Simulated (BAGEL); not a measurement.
# doublet [C2F4]+: levels of theory compared

Wanted: a comparison of 4 runs (UHF/STO-3G, UHF/3-21G, ROHF/6-31G*, UHF/6-31G*) of doublet [C2F4]+. 

Program for the calculation: BAGEL 1.2.2.

1 further run of the same task is left out (set aside as unsound or not needed).

**Experimental background.**

Tetrafluoroethylene, C₂F₄: measured energies and geometry of the free molecule

These values for gaseous C₂F₄ come from reference works. Dissociative photoionization gives 0 K onsets of 13.717 ± 0.007 eV for CF₃⁺ + CF, 13.740 ± 0.01 eV for CF⁺ + CF₃ and 14.16 ± 0.04 eV for CF₂⁺ + CF₂ [1]. The first two channels differ only in which fragment carries the charge, so their separation of 0.023 eV is the difference between the ionization energies of CF and CF₃. The 0 K onset for CF⁺ + CF₂ + F is 17.39 ± 0.06 eV [1]. It lies 3.65 eV above that for CF⁺ + CF₃, which corresponds to the energy needed to remove F from CF₃. Loss of F from excited states, giving C₂F₃⁺, sets in at 15.88 ± 0.03 eV [1]; this onset is better taken as an upper limit to the ground-state reaction energy than as that energy itself.

The first ionization potential is 10.12 eV [2], close to the well-known adiabatic value. A vertical energy calculated at the neutral geometry lies higher, because the C=C bond lengthens on ionization.

The C–F bond length from gas electron diffraction is 1.319 Å [5]. The F–C–F angle is given as 112.4° [4] and as 114° [3]; the latter is an older, rounded value, and the former is preferred.

The compiled formation enthalpies are doubtful. They are −155.5 kcal/mol at 298.15 K and −154.68 kcal/mol at 0 K [7], and −650.6 kJ/mol [6], which is the 298.15 K value in other units and not independent support. All are old and not negative enough: the usual room-temperature value is now about −675 kJ/mol.

Sources

[1] a printed reference work, on dissociative photoionization thermochemistry of fluorinated ethenes
[2] a printed reference work, on ionization potentials of molecular species
[3] a printed reference work, on bond angles and electron pair repulsion in molecules
[4] a printed reference work, on molecular geometry and bond angles from electron pair domains
[5] a printed reference work, on gas-phase molecular structures of organic and organometallic molecules
[6] a printed reference work, on thermochemistry of gases and solids in plasma processing
[7] a printed reference work, on thermochemical properties of small carbon compounds

The runs below aren't set against these values.

### Step 1. The molecule

[C2F4]+: 6 atoms, total charge +1, spin state doublet. As SMILES of the parent species, `FC(F)=C(F)F`. Geometry: relaxed at PBE0-D4/def2-TZVP. That shape belongs to the parent species and isn't relaxed for this state.

Bond lengths: F1–C2 1.310 Å, C2–F3 1.310 Å, C2–C4 1.320 Å, C4–F5 1.310 Å, C4–F6 1.310 Å. Angles: F1–C2–F3 113.3°, F1–C2–C4 123.4°, F3–C2–C4 123.4°, C2–C4–F5 123.4°, C2–C4–F6 123.4°, F5–C4–F6 113.3°.

### Step 2. The energy at UHF/STO-3G (density fitting with qzvpp-jkfit) (run 1)

The input, job.json:

```json
{ "bagel" : [

{
  "title" : "molecule",
  "basis" : "sto-3g",
  "df_basis" : "qzvpp-jkfit",
  "angstrom" : true,
  "geometry" : [
    { "atom" : "F", "xyz" : [       1.169200,      -1.134500,      -0.708000 ] },
    { "atom" : "C", "xyz" : [       0.202500,      -0.640200,       0.025700 ] },
    { "atom" : "F", "xyz" : [      -0.337500,      -1.520600,       0.832300 ] },
    { "atom" : "C", "xyz" : [      -0.188400,       0.618800,      -0.041100 ] },
    { "atom" : "F", "xyz" : [       0.351500,       1.499300,      -0.847600 ] },
    { "atom" : "F", "xyz" : [      -1.155200,       1.113100,       0.692600 ] }
  ]
},

{
  "title" : "uhf",
  "charge" : 1,
  "nopen" : 1
},

{
  "title" : "print",
  "file" : "orbitals.molden",
  "orbitals" : true
}

]}
```

The run is started by

```sh
$ BAGEL_NUM_THREADS=1 BAGEL job.json > job.out
```

The program printed:

```text
* using 1 threads per process

  ===============================================================
  ===============================================================

  *** Geometry ***

  { "atom" : "F", "xyz" : [      2.209468,     -2.143894,     -1.337926 ] },
  { "atom" : "C", "xyz" : [      0.382670,     -1.209803,      0.048566 ] },
  { "atom" : "F", "xyz" : [     -0.637783,     -2.873518,      1.572819 ] },
  { "atom" : "C", "xyz" : [     -0.356024,      1.169363,     -0.077668 ] },
  { "atom" : "F", "xyz" : [      0.664239,      2.833266,     -1.601732 ] },
  { "atom" : "F", "xyz" : [     -2.183012,      2.103454,      1.308824 ] },

  Number of auxiliary basis functions:      458

  Since a DF basis is specified, we compute 2- and 3-index integrals:
    o Being stored without compression. Storage requirement is 0.003 GB

  Number of basis functions:       30
  Number of electrons      :       48

    * METHOD: MOLECULE                             0.14

  *** Open-shell HF ***

  === Nuclear Repulsion ===
   245.5552206897

      * DIIS with orbital gradients will be used.

  === UHF iteration (sto-3g) ===
      0       -466.33905776          0.06664638           0.04
      1       -466.58120846          0.03205974           0.04
      2       -466.62914648          0.01381982           0.04
      3       -466.63929820          0.00154966           0.04
      4       -466.63972383          0.00030032           0.04
      5       -466.63974636          0.00008598           0.04
      6       -466.63974941          0.00003375           0.04
      7       -466.63975062          0.00000478           0.04
      8       -466.63975069          0.00000118           0.04
      9       -466.63975071          0.00000022           0.04
     10       -466.63975071          0.00000009           0.04
     11       -466.63975071          0.00000005           0.04
     12       -466.63975071          0.00000002           0.04
     13       -466.63975071          0.00000001           0.04
    * SCF iteration converged.

    * S^2 (UHF) is 0.7524

    * Permanent dipole moment:
           (   -0.000140,     0.000070,     0.000088) a.u.

    * METHOD: UHF                                  0.63

    * METHOD: PRINT                                0.00

  ===============================================================
```

Wall time 0.93 s (1 thread of Arm Neoverse V2, shared host).

### Step 3. A single-point energy at UHF/3-21G (density fitting with qzvpp-jkfit) (run 2)

The input, input.json:

```json
{ "bagel" : [

{
  "title" : "molecule",
  "basis" : "3-21g",
  "df_basis" : "qzvpp-jkfit",
  "angstrom" : true,
  "geometry" : [
    { "atom" : "F", "xyz" : [    1.169200,   -1.134500,   -0.708000 ] },
    { "atom" : "C", "xyz" : [    0.202500,   -0.640200,    0.025700 ] },
    { "atom" : "F", "xyz" : [   -0.337500,   -1.520600,    0.832300 ] },
    { "atom" : "C", "xyz" : [   -0.188400,    0.618800,   -0.041100 ] },
    { "atom" : "F", "xyz" : [    0.351500,    1.499300,   -0.847600 ] },
    { "atom" : "F", "xyz" : [   -1.155200,    1.113100,    0.692600 ] }
  ]
},
{
  "title" : "uhf",
  "charge" : 1,
  "nopen" : 1
},
{
  "title" : "print",
  "file" : "orbitals.molden",
  "orbitals" : true
}

]}
```

The run is started by

```sh
$ BAGEL_NUM_THREADS=1 BAGEL input.json > input.out
```

The program printed:

```text
* using 1 threads per process

  ===============================================================
  ===============================================================

  *** Geometry ***

  { "atom" : "F", "xyz" : [      2.209468,     -2.143894,     -1.337926 ] },
  { "atom" : "C", "xyz" : [      0.382670,     -1.209803,      0.048566 ] },
  { "atom" : "F", "xyz" : [     -0.637783,     -2.873518,      1.572819 ] },
  { "atom" : "C", "xyz" : [     -0.356024,      1.169363,     -0.077668 ] },
  { "atom" : "F", "xyz" : [      0.664239,      2.833266,     -1.601732 ] },
  { "atom" : "F", "xyz" : [     -2.183012,      2.103454,      1.308824 ] },

  Number of auxiliary basis functions:      458

  Since a DF basis is specified, we compute 2- and 3-index integrals:
    o Being stored without compression. Storage requirement is 0.011 GB

  Number of basis functions:       54
  Number of electrons      :       48

    * METHOD: MOLECULE                             0.14

  *** Open-shell HF ***

  === Nuclear Repulsion ===
   245.5552206897

      * DIIS with orbital gradients will be used.

  === UHF iteration (3-21g) ===
      0       -470.16266025          0.07217918           0.08
      1       -470.34207496          0.05377612           0.08
      2       -470.41680665          0.03768298           0.08
      3       -470.47918730          0.00183700           0.08
      4       -470.47962860          0.00060557           0.08
      5       -470.47970397          0.00018717           0.08
      6       -470.47971700          0.00003958           0.08
      7       -470.47971895          0.00001619           0.08
      8       -470.47971968          0.00000293           0.08
      9       -470.47971974          0.00000089           0.08
     10       -470.47971975          0.00000042           0.08
     11       -470.47971975          0.00000012           0.08
     12       -470.47971976          0.00000004           0.08
     13       -470.47971976          0.00000003           0.08
     14       -470.47971976          0.00000001           0.08
     15       -470.47971976          0.00000001           0.08
    * SCF iteration converged.

    * S^2 (UHF) is 0.7538

    * Permanent dipole moment:
           (   -0.000201,     0.000099,     0.000124) a.u.

    * METHOD: UHF                                  1.37

    * METHOD: PRINT                                0.01

  ===============================================================
```

It took 1.7 s on 1 thread of Arm Neoverse V2, shared host.

Run 3 isn't shown in full; the table further down has it.

### Step 4. A single-point energy at UHF/6-31G(d) (density fitting with qzvpp-jkfit, spherical functions) (run 4)

The input, input.json:

```json
{ "bagel": [

{
  "title": "molecule",
  "basis": "6-31gs.json",
  "df_basis": "qzvpp-jkfit",
  "angstrom": "true",
  "geometry": [
    { "atom": "F", "xyz": [    1.169200,   -1.134500,   -0.708000 ] },
    { "atom": "C", "xyz": [    0.202500,   -0.640200,    0.025700 ] },
    { "atom": "F", "xyz": [   -0.337500,   -1.520600,    0.832300 ] },
    { "atom": "C", "xyz": [   -0.188400,    0.618800,   -0.041100 ] },
    { "atom": "F", "xyz": [    0.351500,    1.499300,   -0.847600 ] },
    { "atom": "F", "xyz": [   -1.155200,    1.113100,    0.692600 ] }
  ]
},
{ "title": "uhf", "charge": 1, "nopen": 1 },
{ "title": "print", "file": "orbitals.molden", "orbitals": "true" }

]}
```

The basis set 6-31G* is read from a file made from the Basis Set Exchange's data (not shown).

The run is started by

```sh
$ BAGEL_NUM_THREADS=1 BAGEL input.json > input.out
```

The program printed:

```text
* using 1 threads per process

  ===============================================================
  ===============================================================

  *** Geometry ***

  { "atom" : "F", "xyz" : [      2.209468,     -2.143894,     -1.337926 ] },
  { "atom" : "C", "xyz" : [      0.382670,     -1.209803,      0.048566 ] },
  { "atom" : "F", "xyz" : [     -0.637783,     -2.873518,      1.572819 ] },
  { "atom" : "C", "xyz" : [     -0.356024,      1.169363,     -0.077668 ] },
  { "atom" : "F", "xyz" : [      0.664239,      2.833266,     -1.601732 ] },
  { "atom" : "F", "xyz" : [     -2.183012,      2.103454,      1.308824 ] },

  Number of auxiliary basis functions:      458

  Since a DF basis is specified, we compute 2- and 3-index integrals:
    o Being stored without compression. Storage requirement is 0.026 GB

  Number of basis functions:       84
  Number of electrons      :       48

    * METHOD: MOLECULE                             0.20

  *** Open-shell HF ***

  === Nuclear Repulsion ===
   245.5552206897

      * DIIS with orbital gradients will be used.

  === UHF iteration (6-31gs.json) ===
      0       -472.68449773          0.05990161           0.14
      1       -472.85962923          0.04598957           0.14
      2       -472.95906422          0.03206236           0.14
      3       -473.05737315          0.00138426           0.14
      4       -473.05786139          0.00048622           0.14
      5       -473.05793215          0.00015758           0.13
      6       -473.05794851          0.00003486           0.14
      7       -473.05795043          0.00001075           0.13
      8       -473.05795093          0.00000459           0.13
      9       -473.05795109          0.00000115           0.13
     10       -473.05795111          0.00000039           0.13
     11       -473.05795111          0.00000014           0.13
     12       -473.05795111          0.00000006           0.14
     13       -473.05795111          0.00000003           0.14
     14       -473.05795111          0.00000001           0.14
     15       -473.05795111          0.00000001           0.14
    * SCF iteration converged.

    * S^2 (UHF) is 0.7547

    * Permanent dipole moment:
           (   -0.000216,     0.000109,     0.000137) a.u.

    * METHOD: UHF                                  2.30

    * METHOD: PRINT                                0.01

  ===============================================================
```

Wall time 2.7 s (1 thread of Arm Neoverse V2, shared host); peak memory 0.11 GiB.

### Step 5. The series

```
run                                                                level  energy (Eh)   ⟨S²⟩  wall time
  1                        UHF/STO-3G (density fitting with qzvpp-jkfit)  -466.639751  0.752     0.93 s
  2                         UHF/3-21G (density fitting with qzvpp-jkfit)  -470.479720  0.754      1.7 s
  3  ROHF/6-31G* (density fitting with qzvpp-jkfit, spherical functions)  -473.055293  0.750      2.5 s
  4   UHF/6-31G* (density fitting with qzvpp-jkfit, spherical functions)  -473.057951  0.755      2.7 s
```

### Step 6. Results

```
           quantity          value
run 4: total energy  -473.05795 Eh
        run 4: ⟨S²⟩          0.755
```

What this shows: In run 1 the basis is minimal, so the values are rough. All runs together took 7.7 s, the longest 2.7 s.
